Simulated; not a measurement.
# SOF₂ (SMILES O=S(F)F): one structure at several levels

The atoms stand at a structure displaced at random from a GFN2-xTB minimum. How far do the functionals agree with CCSD(T) there?

The runs use an electronic-structure code, Gaussian basis; single points in def2-TZVPP.

Correlated methods freeze the cores.

### 1 Starting geometry

SMILES `O=S(F)F`, 4 atoms, charge 0, spin multiplicity 1.

Atoms are counted from 1 here; the program's logs count them from 0.

Bond lengths: O1–S2 1.386 Å, S2–F4 1.626 Å. Angles: O1–S2–F4 100.8°.

Coordinates:

```mol
F2OS
  3D, bonds by distance, orders not assigned

  4  2  0  0  0  0  0  0  0  0999 V2000
    0.8776    0.0199   -0.9303 O   0  0
   -0.1552   -0.5069   -0.1710 S   0  0
   -1.3223    0.9115    0.0249 F   0  0
    0.5085   -0.4702    1.3127 F   0  0
  1  2  8  0
  2  4  8  0
M  END
```

### 2 CCSD(T)/def2-TZVPP

The input, run/in.yaml:

```yaml
crystal:
  periodic: [false, false, false]
  atoms:
    - {symbol: O, position_ang: [0.877600, 0.019900, -0.930300]}
    - {symbol: S, position_ang: [-0.155200, -0.506900, -0.171000]}
    - {symbol: F, position_ang: [-1.322300, 0.911500, 0.024900]}
    - {symbol: F, position_ang: [0.508500, -0.470200, 1.312700]}
basis:
  gaussian: {orbitals: def2-TZVPP}
correlation: {method: ccsd_t}
output: {forces: true}
```

No record of the launch command was kept for these runs.

### 3 PBE0-D4/def2-TZVPP

run/in.yaml, as its differences from that of step 2:

```diff
@@ -9,3 +9,3 @@
   gaussian: {orbitals: def2-TZVPP}
-correlation: {method: ccsd_t}
-output: {forces: true}
+hamiltonian: {xc: pbe0, dispersion: d4}
+output: {forces: true, orbitals: {seedname: orbitals}}
```

### 4 wB97M-V/def2-TZVPP

run/in.yaml, as its differences from that of step 3:

```diff
@@ -9,3 +9,3 @@
   gaussian: {orbitals: def2-TZVPP}
-hamiltonian: {xc: pbe0, dispersion: d4}
-output: {forces: true, orbitals: {seedname: orbitals}}
+hamiltonian: {xc: {name: wB97M-V}}
+output: {forces: true}
```

### 5 r2SCAN-D4/def2-TZVPP

run/in.yaml, as its differences from that of step 4:

```diff
@@ -9,3 +9,3 @@
   gaussian: {orbitals: def2-TZVPP}
-hamiltonian: {xc: {name: wB97M-V}}
+hamiltonian: {xc: r2scan, dispersion: d4}
 output: {forces: true}
```

### 6 PBE-D4/def2-TZVPP

run/in.yaml, as its differences from that of step 5:

```diff
@@ -9,3 +9,3 @@
   gaussian: {orbitals: def2-TZVPP}
-hamiltonian: {xc: r2scan, dispersion: d4}
+hamiltonian: {xc: pbe, dispersion: d4}
 output: {forces: true}
```

### 7 BLYP-D4/def2-TZVPP

run/in.yaml, as its differences from that of step 6:

```diff
@@ -9,3 +9,3 @@
   gaussian: {orbitals: def2-TZVPP}
-hamiltonian: {xc: pbe, dispersion: d4}
+hamiltonian: {xc: {name: BLYP}, dispersion: d4}
 output: {forces: true}
```

### 8 r2SCAN0-D4/def2-TZVPP

run/in.yaml, as its differences from that of step 7:

```diff
@@ -9,3 +9,3 @@
   gaussian: {orbitals: def2-TZVPP}
-hamiltonian: {xc: {name: BLYP}, dispersion: d4}
+hamiltonian: {xc: {name: r2SCAN0}, dispersion: d4}
 output: {forces: true}
```

(Steps that only read results are left out.)

Q: Predict the outcome of this session. Wanted: energy less free atoms, CCSD(T)/def2-TZVPP; RMS force component; RMS force error; HOMO and LUMO, PBE0-D4; T1 diagnostic.

As calculated:

| quantity | value |
| --- | --- |
| energy less free atoms, CCSD(T)/def2-TZVPP | -1135.5 kJ/mol |
| RMS force component | 1.782 to 1.956 eV/Å over the methods |
| RMS force error | PBE0-D4 0.238, wB97M-V 0.270, r2SCAN-D4 0.223, PBE-D4 0.634, BLYP-D4 0.830, r2SCAN0-D4 0.499 eV/Å |
| HOMO and LUMO, PBE0-D4 | -10.32 and -2.55 eV |
| T1 diagnostic | 0.019 |

In words: Against CCSD(T) the functionals' energies less atoms differ by -215.2 to +2.5 kJ/mol, PBE-D4 by -215.2 kJ/mol. The reference is not at the basis limit: in triple zeta CCSD(T) underbinds, which counts against methods that bind more; the gaps are no ranking. On forces the order runs from r2SCAN-D4 to BLYP-D4. Frozen-core CCSD(T) forces in triple zeta carry basis errors of their own, and this is one geometry, so small gaps rank nothing.

**Sources of the measured values.**

Rotational spectroscopy of the gas gives, in the A-reduction, $A = 8614.8$ MHz, $B = 8356.95$ MHz and $C = 4952.94$ MHz, as compiled in a reference work [4]. These constants include vibrational averaging, which usually leaves them a few tenths of a percent below those of the static equilibrium structure. That difference far exceeds the last digits quoted, so a calculation without vibrational corrections should not be judged by them.

The molecule is pyramidal, with sulfur at the apex. Compiled bond lengths are $141.2$ pm for S–O [1] and $1.585 \pm 0.005$ Å for S–F [2]. The F–S–O angle is $106.8^\circ$ [1] and the F–S–F angle $92.8 \pm 1^\circ$ [2]. A rigid molecule built from these four values, with the most abundant isotopes, reproduces the three rotational constants to roughly $0.1\,\%$. This shows that the figures are mutually consistent, but not that they are independent.

The total dipole moment is $1.63$ D, also a compiled value [3]. By symmetry it lies in the mirror plane that contains the S–O bond.

The F 1s binding energy depends most on an outside calibration. Gas-phase photoelectron spectroscopy with Mg K$\alpha$ radiation puts it at $693.6$ eV, on a scale where F 1s of CHF$_3$ lies at $694.4$ eV [5]. Any revision of that reference moves the value equally. A Hartree–Fock orbital energy omits the relaxation around the core hole and so overestimates the binding energy.

Sources

[1] a printed reference work, on bond angles and electron pair repulsion in molecules
[2] a printed reference work, on bond lengths and angles of inorganic molecules
[3] a printed reference work, on dielectric and dipole properties of inorganic substances
[4] a printed reference work, on rotational and centrifugal distortion constants of asymmetric rotors
[5] a printed reference work, on fluorine core-level binding energies from photoelectron spectroscopy

Wall times with 4 atoms in the input: PBE-D4/def2-TZVPP, 0.7 s; BLYP-D4/def2-TZVPP, 0.75 s; PBE0-D4/def2-TZVPP, 0.95 s; r2SCAN-D4/def2-TZVPP, 1.5 s; r2SCAN0-D4/def2-TZVPP, 1.8 s; wB97M-V/def2-TZVPP, 2.7 s; CCSD(T)/def2-TZVPP, 58 s. They ran on 4 threads (processor not recorded). Each time covers all that its run computed. The program was a development build.
